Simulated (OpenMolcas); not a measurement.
# SOF2 (thionyl fluoride): a chain of runs

Wanted: the energy (UHF/STO-3G), then the energy (CASSCF(2,2)/STO-3G), then a single-point energy (CASPT2(2,2)/STO-3G), then the energy (SC-NEVPT2(2,2)/STO-3G), then a single-point energy (MRCI(2,2)/STO-3G) of SOF2 (thionyl fluoride). 

Program for the calculation: OpenMolcas 26.06.

8 further runs of the same task are left out: 8 that didn't finish.

**What is known from experiment.**

Rotational spectroscopy of the gas gives, in the A-reduction, $A = 8614.8$ MHz, $B = 8356.95$ MHz and $C = 4952.94$ MHz, as compiled in a reference work [4]. These constants include vibrational averaging, which usually leaves them a few tenths of a percent below those of the static equilibrium structure. That difference far exceeds the last digits quoted, so a calculation without vibrational corrections should not be judged by them.

The molecule is pyramidal, with sulfur at the apex. Compiled bond lengths are $141.2$ pm for S–O [1] and $1.585 \pm 0.005$ Å for S–F [2]. The F–S–O angle is $106.8^\circ$ [1] and the F–S–F angle $92.8 \pm 1^\circ$ [2]. A rigid molecule built from these four values, with the most abundant isotopes, reproduces the three rotational constants to roughly $0.1\,\%$. This shows that the figures are mutually consistent, but not that they are independent.

The total dipole moment is $1.63$ D, also a compiled value [3]. By symmetry it lies in the mirror plane that contains the S–O bond.

The F 1s binding energy depends most on an outside calibration. Gas-phase photoelectron spectroscopy with Mg K$\alpha$ radiation puts it at $693.6$ eV, on a scale where F 1s of CHF$_3$ lies at $694.4$ eV [5]. Any revision of that reference moves the value equally. A Hartree–Fock orbital energy omits the relaxation around the core hole and so overestimates the binding energy.

Sources

[1] a printed reference work, on bond angles and electron pair repulsion in molecules
[2] a printed reference work, on bond lengths and angles of inorganic molecules
[3] a printed reference work, on dielectric and dipole properties of inorganic substances
[4] a printed reference work, on rotational and centrifugal distortion constants of asymmetric rotors
[5] a printed reference work, on fluorine core-level binding energies from photoelectron spectroscopy

This is context; the session makes no direct comparison.

**1. The system as given**

SOF2: 4 atoms, total charge 0, spin state singlet. As SMILES, `O=S(F)F`. The S2–F4 distance was set to 3.970 Å, away from the relaxed value. At this shape a bond of the SMILES string is far longer than usual.

Bond lengths: O1–S2 1.419 Å, S2–F3 1.588 Å. Angles: O1–S2–F3 106.5°.

**2. A single-point energy at UHF/STO-3G (run 1)**

Input file step1.inp:

```
* F2OS Hartree-Fock
&GATEWAY
BasLib=$CurrDir
Coord
4
bohr
O      0.35997204     0.17801220    -6.20025378
S     -1.68792416    -0.75324483    -4.74119624
F     -3.52681665     1.57187419    -4.27613464
F      0.64874298    -0.84017224     2.38691307
Basis=STO-3G
Group=NoSym
&SEWARD
&SCF
UHF
Scramble=0.25
PrOrbitals=1 1
```

The basis set STO-3G is read from a file made from the Basis Set Exchange's data (not shown).

Run with:

```console
$ export MOLCAS_MEM=1860
$ pymolcas step1.inp > step1.log
```

Log:

```text
--- Start Module: gateway ---
[...]
--- Stop Module: gateway /rc=_RC_ALL_IS_WELL_ ---
--- Start Module: seward ---
[...]
      Basis functions           24
--- Stop Module: seward /rc=_RC_ALL_IS_WELL_ ---
[...]
--- Start Module: scf ---
[...]
       Convergence after  42 Iterations
[...]
::    Total SCF energy                               -662.9116578612
[...]
      Total spin, S                                     0.6196350686
[...]
      Total electronic charge=   42.000000
      Total            charge=   -0.000000
[...]
      Dipole Moment (debye):
      Origin of the operator (angstrom)=   -0.6334   -0.0451   -1.7646
                   X= -2.8333E-01               Y= -7.9158E-01               Z=  3.8024E-01           Total=  9.2275E-01
      Quadrupole Moment (debye*angstrom):
[...]
--- Stop Module: scf /rc=_RC_ALL_IS_WELL_ ---
[...]
```

It took 3.9 s on 1 thread of Arm Neoverse N1, shared host; peak memory 0.37 GiB.

**3. The energy at CASSCF(2,2)/STO-3G (run 2)**

Input file step2.inp:

```
>>> EXPORT MOLCAS_PRINT=2
&GATEWAY
BasLib=$CurrDir
Coord
4
bohr
O      0.35997204     0.17801220    -6.20025378
S     -1.68792416    -0.75324483    -4.74119624
F     -3.52681665     1.57187419    -4.27613464
F      0.64874298    -0.84017224     2.38691307
Basis=STO-3G
Group=NoSym
&SEWARD
&RASSCF
FileOrb=$CurrDir/step1.UnaOrb
Spin=1
Nactel=2 0 0
Inactive=20
Ras2=2
OrbListing=Nothing
OrbAppear=Compact
```

The basis set STO-3G is read from a file made from the Basis Set Exchange's data (not shown).

Run with:

```console
$ export MOLCAS_MEM=1860
$ pymolcas step2.inp > step2.log
```

Log:

```text
--- Start Module: gateway ---
[...]
--- Stop Module: gateway /rc=_RC_ALL_IS_WELL_ ---
--- Start Module: seward ---
[...]
      Basis functions           24
--- Stop Module: seward /rc=_RC_ALL_IS_WELL_ ---
--- Start Module: rasscf ---
[...]
      Number of active orbitals                  2
[...]
      Spin quantum number                      0.0
[...]
      Active orbitals                            2
[...]
      Number of CSFs                             3
[...]
      Number of root(s) required                 1
[...]
      Convergence after  7 iterations
[...]
      printout of CI-coefficients larger than  0.05 for root  1
      energy=    -662.910737
      conf/sym  11     Coeff  Weight
             1  20  -0.70718 0.50010
             3  02   0.70704 0.49990
      Natural orbitals and occupation numbers for root  1
      sym 1:   1.000202   0.999798
      ************************************************************************************************************************
      *                                                    Final results                                                     *
[...]
::    RASSCF root number  1 Total energy:   -662.91073695
[...]
      Total electronic charge=   42.000000
      Total            charge=   -0.000000
[...]
      Dipole Moment (debye):
      Origin of the operator (angstrom)=   -0.6334   -0.0451   -1.7646
                   X= -2.8645E-01               Y= -7.9386E-01               Z=  3.8268E-01           Total=  9.2667E-01
      Quadrupole Moment (debye*angstrom):
[...]
--- Stop Module: rasscf /rc=_RC_ALL_IS_WELL_ ---
[...]
```

Wall time 2.5 s (1 thread of Arm Neoverse N1, shared host); peak memory 0.37 GiB.

**4. A single-point energy at CASPT2(2,2)/STO-3G (run 3)**

Input file step3.inp:

```
* F2OS CASPT2
&GATEWAY
BASLIB
$CurrDir
COORD
4
bohr
O      0.35997204     0.17801220    -6.20025378
S     -1.68792416    -0.75324483    -4.74119624
F     -3.52681665     1.57187419    -4.27613464
F      0.64874298    -0.84017224     2.38691307
BASIS
STO-3G
GROUP
NoSym
&SEWARD
&RASSCF
FILEORB
$CurrDir/step2.RasOrb
SPIN
1
NACTEL
2 0 0
INACTIVE
20
RAS2
2
ORBLISTING
Nothing
ORBAPPEAR
Compact
&CASPT2
IMAGINARY
0.1
FROZEN
8
```

The basis set STO-3G is read from a file made from the Basis Set Exchange's data (not shown).

Run with:

```console
$ export MOLCAS_MEM=1860
$ pymolcas step3.inp > step3.log
```

Log:

```text
--- Start Module: gateway ---
[...]
--- Stop Module: gateway /rc=_RC_ALL_IS_WELL_ ---
[...]
      Basis functions           24
[...]
--- Start Module: rasscf ---
[...]
      Number of active orbitals                  2
[...]
      Spin quantum number                      0.0
[...]
      Active orbitals                            2
[...]
      Number of CSFs                             3
[...]
      Number of root(s) required                 1
[...]
      Convergence after  4 iterations
[...]
      printout of CI-coefficients larger than  0.05 for root  1
      energy=    -662.910737
      conf/sym  11     Coeff  Weight
             1  20  -0.70718 0.50010
             3  02   0.70704 0.49990
      Natural orbitals and occupation numbers for root  1
      sym 1:   1.000202   0.999798
      ************************************************************************************************************************
      *                                                    Final results                                                     *
[...]
::    RASSCF root number  1 Total energy:   -662.91073695
[...]
      Total electronic charge=   42.000000
      Total            charge=   -0.000000
[...]
      Dipole Moment (debye):
      Origin of the operator (angstrom)=   -0.6334   -0.0451   -1.7646
                   X= -2.8644E-01               Y= -7.9386E-01               Z=  3.8268E-01           Total=  9.2666E-01
      Quadrupole Moment (debye*angstrom):
[...]
--- Stop Module: rasscf /rc=_RC_ALL_IS_WELL_ ---
--- Start Module: caspt2 ---
[...]
 ###    WARNING: User changed nr of frozen orbitals.                         ###
 ###############################################################################
[...]
      E2 (Variational):          -0.0665218556
      Total energy:            -662.9772588020
[...]
      Reference weight:           0.96652
[...]
::    CASPT2 Root  1     Total energy:   -662.97725880
[...]
--- Stop Module: caspt2 /rc=_RC_ALL_IS_WELL_ ---
[...]
```

It took 2.6 s on 1 thread of Arm Neoverse N1, shared host; peak memory 0.37 GiB.

**5. A single-point energy at SC-NEVPT2(2,2)/STO-3G (run 4)**

Input file step4.inp:

```
* F2OS NEVPT2
>>> EXPORT MOLCAS_PRINT=2
&GATEWAY
BASLIB=$CurrDir
COORD
4
bohr
O      0.35997204     0.17801220    -6.20025378
S     -1.68792416    -0.75324483    -4.74119624
F     -3.52681665     1.57187419    -4.27613464
F      0.64874298    -0.84017224     2.38691307
BASIS=STO-3G
GROUP=NoSym
&SEWARD
&RASSCF
FILEORB=$CurrDir/step2.RasOrb
SPIN=1
NACTEL=2 0 0
INACTIVE=20
RAS2=2
ORBLISTING=Nothing
ORBAPPEAR=Compact
&CASPT2
SC-NEVPT2
FROZEN=8
```

The basis set STO-3G is read from a file made from the Basis Set Exchange's data (not shown).

Run with:

```console
$ export MOLCAS_MEM=1860
$ pymolcas step4.inp > step4.log
```

Log:

```text
--- Start Module: gateway ---
[...]
--- Stop Module: gateway /rc=_RC_ALL_IS_WELL_ ---
[...]
      Basis functions           24
[...]
--- Start Module: rasscf ---
[...]
      Number of active orbitals                  2
[...]
      Spin quantum number                      0.0
[...]
      Active orbitals                            2
[...]
      Number of CSFs                             3
[...]
      Number of root(s) required                 1
[...]
      Convergence after  4 iterations
[...]
      printout of CI-coefficients larger than  0.05 for root  1
      energy=    -662.910737
      conf/sym  11     Coeff  Weight
             1  20  -0.70718 0.50010
             3  02   0.70704 0.49990
      Natural orbitals and occupation numbers for root  1
      sym 1:   1.000202   0.999798
      ************************************************************************************************************************
      *                                                    Final results                                                     *
[...]
::    RASSCF root number  1 Total energy:   -662.91073695
[...]
      Total electronic charge=   42.000000
      Total            charge=   -0.000000
[...]
      Dipole Moment (debye):
      Origin of the operator (angstrom)=   -0.6334   -0.0451   -1.7646
                   X= -2.8644E-01               Y= -7.9386E-01               Z=  3.8268E-01           Total=  9.2666E-01
      Quadrupole Moment (debye*angstrom):
[...]
--- Stop Module: rasscf /rc=_RC_ALL_IS_WELL_ ---
--- Start Module: caspt2 ---
[...]
 ###    WARNING: User changed nr of frozen orbitals.                         ###
 ###############################################################################
[...]
      E2 (Variational):          -0.0642983024
[...]
      E2 (Variational):          -0.0642983057
      Total energy:            -662.9750352521
[...]
      Reference weight:           0.96884
[...]
::    SC-NEVPT2 Root  1     Total energy:   -662.97503525
[...]
--- Stop Module: caspt2 /rc=_RC_ALL_IS_WELL_ ---
[...]
```

Wall time 2.6 s (1 thread of Arm Neoverse N1, shared host); peak memory 0.37 GiB.

**6. The energy at MRCI(2,2)/STO-3G (run 5)**

Input file step5.inp:

```
&gateway
 baslib=$CurrDir
 coord
 4
 bohr
 O      0.35997204     0.17801220    -6.20025378
 S     -1.68792416    -0.75324483    -4.74119624
 F     -3.52681665     1.57187419    -4.27613464
 F      0.64874298    -0.84017224     2.38691307
 basis=STO-3G
 group=NoSym

&seward

&rasscf
 fileorb=$CurrDir/step2.RasOrb
 spin=1
 nactel=2 0 0
 inactive=20
 ras2=2
 orblisting=Nothing
 orbappear=Compact

&motra
 lumorb
 frozen=8

&guga
 electrons=26
 spin=1
 inactive=12
 active=2
 ciall=1

&mrci
 sdci
```

The basis set STO-3G is read from a file made from the Basis Set Exchange's data (not shown).

Run with:

```console
$ export MOLCAS_MEM=1860
$ pymolcas step5.inp > step5.log
```

Log:

```text
--- Start Module: gateway ---
[...]
--- Stop Module: gateway /rc=_RC_ALL_IS_WELL_ ---
[...]
      Basis functions           24
[...]
      Number of active orbitals                  2
[...]
      Spin quantum number                      0.0
[...]
      Active orbitals                            2
[...]
      Number of CSFs                             3
[...]
      Number of root(s) required                 1
[...]
      Convergence after  4 iterations
[...]
      printout of CI-coefficients larger than  0.05 for root  1
      energy=    -662.910737
      conf/sym  11     Coeff  Weight
             1  20  -0.70718 0.50010
             3  02   0.70704 0.49990
      Natural orbitals and occupation numbers for root  1
      sym 1:   1.000202   0.999798
      ************************************************************************************************************************
      *                                                    Final results                                                     *
[...]
::    RASSCF root number  1 Total energy:   -662.91073695
[...]
      Dipole Moment (debye):
      Origin of the operator (angstrom)=   -0.6334   -0.0451   -1.7646
                   X= -2.8644E-01               Y= -7.9386E-01               Z=  3.8268E-01           Total=  9.2666E-01
      Quadrupole Moment (debye*angstrom):
[...]
      *** WARNING: Default frozen orbitals is overwritten by user input.
      *** Default values:   8
[...]
--- Start Module: guga ---
[...]
--- Stop Module: guga /rc=_RC_ALL_IS_WELL_ ---
--- Start Module: mrci ---
[...]
       (But an ACPF correction will be computed)
       USE THE DEFAULT ACPF G-VALUE GFAC=   7.6923076923076927E-002
[...]
                      CI ENERGY:  -662.99877769
[...]
                ACPF CORRECTION:    -0.00759112
[...]
      Total electronic charge=   42.000000
      Total            charge=    0.000000
[...]
     ACPF CORRECTION:     -0.00759112
[...]
  CI State   1     Total energy:   -662.99877769     QDav:     -0.00828323     QACPF:     -0.00759112
[...]
--- Stop Module: mrci /rc=_RC_ALL_IS_WELL_ ---
[...]
```

It took 3.6 s on 1 thread of Arm Neoverse N1, shared host; peak memory 0.37 GiB.

**7. What came out**

```
                                                    quantity          value
                             run 1, UHF/STO-3G: total energy  -662.91166 Eh
                            run 1, UHF/STO-3G: dipole moment         0.92 D
                              run 1, UHF/STO-3G: HOMO energy       -7.24 eV
                              run 1, UHF/STO-3G: LUMO energy        8.58 eV
                            run 1, UHF/STO-3G: HOMO–LUMO gap       15.82 eV
                                     run 1, UHF/STO-3G: ⟨S²⟩          1.004
                     run 2, CASSCF(2,2)/STO-3G: total energy  -662.91074 Eh
   run 2, CASSCF(2,2)/STO-3G: dipole moment (CASSCF density)         0.93 D
                     run 3, CASPT2(2,2)/STO-3G: total energy  -662.97726 Eh
   run 3, CASPT2(2,2)/STO-3G: dipole moment (CASSCF density)         0.93 D
                  run 4, SC-NEVPT2(2,2)/STO-3G: total energy  -662.97504 Eh
run 4, SC-NEVPT2(2,2)/STO-3G: dipole moment (CASSCF density)         0.93 D
                       run 5, MRCI(2,2)/STO-3G: total energy  -662.99878 Eh
     run 5, MRCI(2,2)/STO-3G: dipole moment (CASSCF density)         0.93 D
```

⟨S²⟩ (run 1, UHF/STO-3G) is 1.00 where a pure singlet has 0.00: the reference is spin-contaminated. Mulliken charges (run 4, SC-NEVPT2(2,2)/STO-3G) of the CASSCF density run from -0.33 on O1 to +0.57 on S2. Mulliken charges (run 5, MRCI(2,2)/STO-3G) of the CASSCF density run from -0.33 on O1 to +0.57 on S2; they depend strongly on the basis.
